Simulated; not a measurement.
# CO2: energies up the ladder

An exercise on one series of results from a longer session: the logs are not shown, and one member is left open.

Program: an electronic-structure code. Level of theory: the levels named in each step. These are calculated values, not measurements.

## Starting point

Bond lengths: O1–C2 1.144 Å, C2–O3 1.144 Å. Angles: O1–C2–O3 180.0°.

Structure file:

```xyz
3

O     0.0000    0.0000   -1.1437
C     0.0000    0.0000    0.0000
O     0.0000    0.0000    1.1437
```


input.yaml reads:

```yaml
crystal:
  periodic: [false, false, false]
  atoms:
    - { symbol: O, position_ang: [0.0, 0.0, -1.15678523] }
    - { symbol: C, position_ang: [0.0, 0.0, 0.0] }
    - { symbol: O, position_ang: [0.0, 0.0, 1.15678523] }
basis:
  gaussian: { orbitals: def2-TZVPP }
hamiltonian:
  xc: pbe0
  dispersion: d4
phonons: {}
```

On the command line:

```sh
dft run input.yaml --threads 2 --pin off --max-ram 5120MiB --backend cpu --events-out ev --progress --plain --runs-dir out
```

Steps of the session up to this table: Frequencies, PBE0-D4/def2-TZVPP; Single point, PBE-D4/def2-TZVPP; Single point, r2SCAN-D4/def2-TZVPP; Single point, B3LYP-D4/def2-TZVPP; Single point, wB97M-V/def2-TZVPP; Single point, B2PLYP/def2-TZVPP; Single point, LDA/def2-TZVPP; Single point, PBE0-D4/def2-SVP; Single point, PBE-D4/def2-SVP; Single point, CCSD(T)/def2-TZVPP; Single point, CCSD(T)/def2-QZVPP; The cation of multiplicity 2 at the same geometry, PBE0-D4/def2-TZVPP; The cation of multiplicity 2 at the same geometry, PBE-D4/def2-TZVPP; The cation of multiplicity 2 at the same geometry, r2SCAN-D4/def2-TZVPP; The cation of multiplicity 2 at the same geometry, B3LYP-D4/def2-TZVPP; The cation of multiplicity 2 at the same geometry, wB97M-V/def2-TZVPP; The cation of multiplicity 2 at the same geometry, B2PLYP/def2-TZVPP; The cation of multiplicity 2 at the same geometry, CCSD(T)/def2-TZVPP; The cation of multiplicity 2 at the same geometry, CCSD(T)/def2-QZVPP.

One of the session's tables, all rows but one given; the rest of the session is left out.

| level | vertical ionisation energy (eV) |
| --- | --- |
| PBE-D4/def2-TZVPP | 13.662 |
| r2SCAN-D4/def2-TZVPP | 13.671 |
| B3LYP-D4/def2-TZVPP | ? |
| wB97M-V/def2-TZVPP | 13.782 |
| B2PLYP/def2-TZVPP | 13.887 |
| CCSD(T)/def2-TZVPP | 13.720 |
| CCSD(T)/def2-QZVPP | 13.845 |
| CCSD(T)/CBS | 13.938 |

**Question.** Estimate the row for B3LYP-D4/def2-TZVPP.

The run gave: vertical ionisation energy (eV): 13.819. In the column «vertical ionisation energy (eV)» it lies between wB97M-V/def2-TZVPP (13.782) and CCSD(T)/def2-QZVPP (13.845).

To keep in mind: The calculated value is vertical, without zero-point energy; a measured adiabatic one lies lower. <S²> exceeds the pure value by up to 0.20: some mean fields break spin symmetry, which blurs their results.

Run times: 19 of the runs behind this (inputs of 3 atoms) took 3.6 s to 2.7 min of wall time each (median 9.1 s), on 2 threads of Arm Neoverse V1 or Intel Xeon at 2.5 GHz (Skylake/Cascade Lake). Among them: PBE-D4/def2-SVP single point, 3.6 s; LDA/def2-TZVPP single point, 4.3 s; PBE-D4/def2-TZVPP single point, 6.1 s; B2PLYP/def2-TZVPP single point, 9.1 s; wB97M-V/def2-TZVPP single point, 13 s; CCSD(T)/def2-QZVPP single point, 66 s. This isn't a like-for-like benchmark. The hosts were shared, and the program was a development build.
